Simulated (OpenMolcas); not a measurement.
# quartet SiH, step by step

Wanted: a series of 9 runs (ROHF/6-311G, CASSCF(5,5)/6-311G, CASPT2(5,5)/6-311G, CASPT2[IPEA 0](5,5)/6-311G, SC-NEVPT2(5,5)/6-311G, PC-NEVPT2(5,5)/6-311G, MC-PDFT[tPBE](5,5)/6-311G, MRCI(5,5)/6-311G, and more) of quartet SiH. 

The calculation is run with OpenMolcas 26.06.

**What is known from experiment.**

Silylidyne, SiH: measured properties of the free radical

All values refer to the gas-phase diatomic molecule and, apart from the plasma measurement, describe its ground state. All are taken from reference works.

Electronic spectroscopy gives the rotational constant of the X ²Π state, B_e = 7.500 cm⁻¹ [5]. For ²⁸SiH this constant corresponds to the compiled bond lengths, which are 1.520 Å [2] and 1.521 Å [3].

For the vibration, molecular spectroscopy gives a harmonic wavenumber ω_e of 2045 cm⁻¹ for ²⁸SiH [4], while another compilation has 2041.8 cm⁻¹ [2]. Both are harmonic constants, so they compare directly with a calculated harmonic frequency and not with an anharmonic fundamental.

Laser-induced fluorescence detects the radical in silane or disilane plasmas, where it is excited from X ²Π to A ²Δ at 413 nm [6]. This corresponds to a photon energy of about 3.0 eV.

The compiled dissociation energy D₀ is 3.06 eV [4]. It is counted from the lowest vibrational level, so a well depth calculated without zero-point energy should be larger by roughly 0.13 eV, which far exceeds the last digit quoted.

Compiled thermochemical data give an enthalpy of formation from the elements of 376.6 ± 8.4 kJ/mol at 298 K [1]. That uncertainty, nearly 0.1 eV, limits how closely the value can test a calculated energy.

Sources

[1] a printed reference work, on enthalpies of formation of free radicals
[2] a printed reference work, on ab initio calculations of small molecule properties
[3] a printed reference work, on bond force constants and lengths of diatomic molecules
[4] a printed reference work, on spectroscopic constants of diatomic molecules
[5] a printed reference work, on spectroscopic constants of diatomic molecules
[6] a printed reference work, on laser-induced fluorescence detection of plasma species

This is context; the session makes no direct comparison.

### 1 The structure to begin with

SiH: 2 atoms, total charge 0, spin state quartet. SMILES of the parent species: `[SiH]`. Geometry: relaxed at PBE0-D4/def2-TZVP. That shape belongs to the parent species and isn't relaxed for this state.

Bond lengths: Si1–H2 1.532 Å.

### 2 A single-point energy at ROHF/6-311G (run 1)

step1.inp

```
&GATEWAY
BasLib = $CurrDir
Coord
2
angstrom
Si       0.000000       0.000000      -0.007580
H        0.000000       0.000000       1.524140
Basis = 6-311G
Group = NoSym
&SEWARD
&SCF
UHF
Spin = 4
PrOrbitals = 1 1
&RASSCF
FileOrb = $Project.UnaOrb
Spin = 4
Nactel = 3 0 0
Inactive = 6
Ras2 = 3
OutOrbitals = Canonical
OrbListing = Nothing
```

The basis set 6-311G is read from a file made from the Basis Set Exchange's data (not shown).

Run with:

```sh
export MOLCAS_MEM=1860
pymolcas step1.inp > step1.log
```

The program printed:

```text
--- Start Module: gateway ---
[...]
--- Stop Module: gateway /rc=_RC_ALL_IS_WELL_ ---
[...]
      Basis functions           24
[...]
--- Start Module: scf ---
[...]
       Convergence after  15 Iterations
[...]
::    Total SCF energy                               -289.3838675760
[...]
      Total spin, S                                     1.5002756130
[...]
--- Stop Module: scf /rc=_RC_ALL_IS_WELL_ ---
--- Start Module: rasscf ---
[...]
      Number of active orbitals                  3
[...]
      Spin quantum number                      1.5
[...]
      Active orbitals                            3
[...]
      Number of CSFs                             1
[...]
      Number of root(s) required                 1
[...]
      Convergence after  7 iterations
[...]
      printout of CI-coefficients larger than  0.05 for root  1
      energy=    -289.383309
      conf/sym  111     Coeff  Weight
             1  uuu   1.00000 1.00000
      Natural orbitals and occupation numbers for root  1
      sym 1:   1.000000   1.000000   1.000000
      ************************************************************************************************************************
      *                                                    Final results                                                     *
[...]
::    RASSCF root number  1 Total energy:   -289.38330882
[...]
      Total electronic charge=   15.000000
      Total            charge=   -0.000000
[...]
      Dipole Moment (debye):
      Origin of the operator (angstrom)=    0.0000    0.0000    0.0457
                   X=  1.8002E-08               Y=  1.3023E-08               Z= -5.5200E-01           Total=  5.5200E-01
      Quadrupole Moment (debye*angstrom):
[...]
--- Stop Module: rasscf /rc=_RC_ALL_IS_WELL_ ---
[...]
```

Wall time 2.1 s (1 thread of Intel Xeon 6975P-C (Granite Rapids), shared host); peak memory 0.37 GiB.

### 3 The energy at CASSCF(5,5)/6-311G (run 2)

step2.input

```
* HSi CASSCF
&GATEWAY
BasLib=$CurrDir
Coord
2
angstrom
Si       0.000000       0.000000      -0.007580
H        0.000000       0.000000       1.524140
Basis=6-311G
Group=NoSym
&SEWARD
&RASSCF
FileOrb=$CurrDir/step1.RasOrb
Spin=4
Nactel=5 0 0
Inactive=5
Ras2=5
OrbListing=Nothing
OrbAppear=Compact
```

The basis set 6-311G is read from a file made from the Basis Set Exchange's data (not shown).

Run with:

```sh
export MOLCAS_MEM=1860
pymolcas step2.input > step2.log
```

The program printed:

```text
--- Start Module: gateway ---
[...]
--- Stop Module: gateway /rc=_RC_ALL_IS_WELL_ ---
--- Start Module: seward ---
[...]
      Basis functions           24
--- Stop Module: seward /rc=_RC_ALL_IS_WELL_ ---
--- Start Module: rasscf ---
[...]
      Number of active orbitals                  5
[...]
      Spin quantum number                      1.5
[...]
      Active orbitals                            5
[...]
      Number of CSFs                            24
[...]
      Number of root(s) required                 1
[...]
      Convergence after 10 iterations
[...]
      printout of CI-coefficients larger than  0.05 for root  1
      energy=    -289.404248
      conf/sym  11111     Coeff  Weight
             1  2uuu0   0.98768 0.97550
            10  uduuu  -0.06287 0.00395
            11  02uuu   0.06419 0.00412
            12  uuduu  -0.07016 0.00492
            24  0uuu2   0.08342 0.00696
      Natural orbitals and occupation numbers for root  1
      sym 1:   1.964500   1.002192   1.000000   1.000000   0.033308
      ************************************************************************************************************************
      *                                                    Final results                                                     *
[...]
::    RASSCF root number  1 Total energy:   -289.40424841
[...]
      Total electronic charge=   15.000000
      Total            charge=   -0.000000
[...]
      Dipole Moment (debye):
      Origin of the operator (angstrom)=    0.0000    0.0000    0.0457
                   X= -5.0037E-14               Y= -3.5579E-14               Z= -3.3988E-01           Total=  3.3988E-01
      Quadrupole Moment (debye*angstrom):
[...]
--- Stop Module: rasscf /rc=_RC_ALL_IS_WELL_ ---
[...]
```

Run time: 1.3 s. Hardware: 1 thread of Intel Xeon 6975P-C (Granite Rapids), shared host; peak memory 0.37 GiB.

### 4 A single-point energy at CASPT2(5,5)/6-311G (run 3)

step3.inp

```
>>> EXPORT MOLCAS_PRINT=2
&GATEWAY
BasLib = $CurrDir
Coord
2
angstrom
Si       0.000000       0.000000      -0.007580
H        0.000000       0.000000       1.524140
Basis = 6-311G
Group = NoSym
&SEWARD
&RASSCF
FileOrb = $CurrDir/step2.RasOrb
Spin = 4
Nactel = 5 0 0
Inactive = 5
Ras2 = 5
OrbListing = Nothing
OrbAppear = Compact
&CASPT2
IPEA = 0.25
Imaginary = 0.1
Frozen = 5
```

The basis set 6-311G is read from a file made from the Basis Set Exchange's data (not shown).

Run with:

```sh
export MOLCAS_MEM=1860
pymolcas step3.inp > step3.log
```

The program printed:

```text
--- Start Module: gateway ---
[...]
--- Stop Module: gateway /rc=_RC_ALL_IS_WELL_ ---
[...]
      Basis functions           24
[...]
--- Start Module: rasscf ---
[...]
      Number of active orbitals                  5
[...]
      Spin quantum number                      1.5
[...]
      Active orbitals                            5
[...]
      Number of CSFs                            24
[...]
      Number of root(s) required                 1
[...]
      Convergence after  4 iterations
[...]
      printout of CI-coefficients larger than  0.05 for root  1
      energy=    -289.404248
      conf/sym  11111     Coeff  Weight
             1  2uuu0   0.98768 0.97551
            10  uduuu  -0.06287 0.00395
            11  02uuu   0.06419 0.00412
            12  uuduu  -0.07016 0.00492
            24  0uuu2   0.08342 0.00696
      Natural orbitals and occupation numbers for root  1
      sym 1:   1.964501   1.002192   1.000000   1.000000   0.033307
      ************************************************************************************************************************
      *                                                    Final results                                                     *
[...]
::    RASSCF root number  1 Total energy:   -289.40424841
[...]
      Total electronic charge=   15.000000
      Total            charge=   -0.000000
[...]
      Dipole Moment (debye):
      Origin of the operator (angstrom)=    0.0000    0.0000    0.0457
                   X= -6.5023E-14               Y= -5.7140E-13               Z= -3.3988E-01           Total=  3.3988E-01
      Quadrupole Moment (debye*angstrom):
[...]
--- Stop Module: rasscf /rc=_RC_ALL_IS_WELL_ ---
--- Start Module: caspt2 ---
[...]
 ###    WARNING: User changed nr of frozen orbitals.                         ###
 ###############################################################################
[...]
      E2 (Variational):          -0.0110738076
      Total energy:            -289.4153222141
[...]
      Reference weight:           0.99380
[...]
::    CASPT2 Root  1     Total energy:   -289.41532221
[...]
--- Stop Module: caspt2 /rc=_RC_ALL_IS_WELL_ ---
[...]
```

Run time: 1.4 s. Hardware: 1 thread of Intel Xeon 6975P-C (Granite Rapids), shared host; peak memory 0.37 GiB.

Runs 4 to 8 aren't shown in full; the table further down has their settings and results.

### 5 A single-point energy at MRACPF(5,5)/6-311G (run 9)

step9.inp

```
* HSi MR-ACPF

&GATEWAY
 BasLib = $CurrDir
 Coord
 2
 angstrom
 Si       0.000000       0.000000      -0.007580
 H        0.000000       0.000000       1.524140
 Basis = 6-311G
 Group = NoSym

&SEWARD

&RASSCF
 FileOrb = $CurrDir/step2.RasOrb
 Spin = 4
 Nactel = 5 0 0
 Inactive = 5
 Ras2 = 5
 OrbListing = Nothing
 OrbAppear = Compact

&MOTRA
 LumOrb
 Frozen = 5

&GUGA
 Electrons = 5
 Spin = 4
 Inactive = 0
 Active = 5
 CIAll = 1

&MRCI
 ACPF
```

The basis set 6-311G is read from a file made from the Basis Set Exchange's data (not shown).

Run with:

```sh
export MOLCAS_MEM=1860
pymolcas step9.inp > step9.log
```

The program printed:

```text
--- Start Module: gateway ---
[...]
--- Stop Module: gateway /rc=_RC_ALL_IS_WELL_ ---
[...]
      Basis functions           24
[...]
      Number of active orbitals                  5
[...]
      Spin quantum number                      1.5
[...]
      Active orbitals                            5
[...]
      Number of CSFs                            24
[...]
      Number of root(s) required                 1
[...]
      Convergence after  4 iterations
[...]
      printout of CI-coefficients larger than  0.05 for root  1
      energy=    -289.404248
      conf/sym  11111     Coeff  Weight
             1  2uuu0   0.98768 0.97551
            10  uduuu  -0.06287 0.00395
            11  02uuu   0.06419 0.00412
            12  uuduu  -0.07016 0.00492
            24  0uuu2   0.08342 0.00696
      Natural orbitals and occupation numbers for root  1
      sym 1:   1.964501   1.002192   1.000000   1.000000   0.033307
      ************************************************************************************************************************
      *                                                    Final results                                                     *
[...]
::    RASSCF root number  1 Total energy:   -289.40424841
[...]
      Dipole Moment (debye):
      Origin of the operator (angstrom)=    0.0000    0.0000    0.0457
                   X= -6.5023E-14               Y= -5.7140E-13               Z= -3.3988E-01           Total=  3.3988E-01
      Quadrupole Moment (debye*angstrom):
[...]
      *** WARNING: Default frozen orbitals is overwritten by user input.
      *** Default values:   2
[...]
--- Start Module: guga ---
[...]
--- Stop Module: guga /rc=_RC_ALL_IS_WELL_ ---
--- Start Module: mrci ---
[...]
       USE THE DEFAULT ACPF G-VALUE GFAC=  0.40000000000000002
[...]
    MR ACPF CALCULATION.
[...]
            REFERENCE CI ENERGY:  -289.40424841
[...]
        ACPF CORRELATION ENERGY:    -0.01452207
                    ACPF ENERGY:  -289.41877047
[...]
      Total electronic charge=   15.000000
      Total            charge=    0.000000
[...]
  ACPF State   1     Total energy:   -289.41877047
[...]
--- Stop Module: mrci /rc=_RC_ALL_IS_WELL_ ---
[...]
```

Run time: 1.4 s. Hardware: 1 thread of Intel Xeon 6975P-C (Granite Rapids), shared host; peak memory 0.37 GiB.

### 6 The series

```
run                       level   active rule  inactive  energy (Eh)  dipole moment (D) of the reference  wall time
  1                 ROHF/6-311G             –         –  -289.383309                                0.55      2.1 s
  2          CASSCF(5,5)/6-311G  full valence         5  -289.404248                                0.34      1.3 s
  3          CASPT2(5,5)/6-311G  full valence         5  -289.415322                                0.34      1.4 s
  4  CASPT2[IPEA 0](5,5)/6-311G  full valence         5  -289.416557                                0.34      1.2 s
  5       SC-NEVPT2(5,5)/6-311G  full valence         5  -289.414233                                0.34      1.3 s
  6       PC-NEVPT2(5,5)/6-311G  full valence         5  -289.414395                                0.34      1.3 s
  7   MC-PDFT[tPBE](5,5)/6-311G  full valence         5  -289.755972                                0.34      1.4 s
  8            MRCI(5,5)/6-311G  full valence         5  -289.418669                                0.34      1.4 s
  9          MRACPF(5,5)/6-311G  full valence         5  -289.418770                                0.34      1.4 s
```

### 7 Results

```
                                                 quantity          value
                  run 9, MRACPF(5,5)/6-311G: total energy  -289.41877 Eh
run 9, MRACPF(5,5)/6-311G: dipole moment (CASSCF density)         0.34 D
```

In words: Below the ROHF energy at the same shape and in the same basis (6-311G): CASSCF(5,5) -20.9 mEh; CASPT2(5,5) -32.0 mEh; CASPT2[IPEA 0](5,5) -33.2 mEh; SC-NEVPT2(5,5) -30.9 mEh; PC-NEVPT2(5,5) -31.1 mEh; MRCI(5,5) -35.4 mEh. Active-space methods hold only the correlation inside their space unless a perturbation or CI step follows. All runs together took 13 s, the longest 2.1 s.
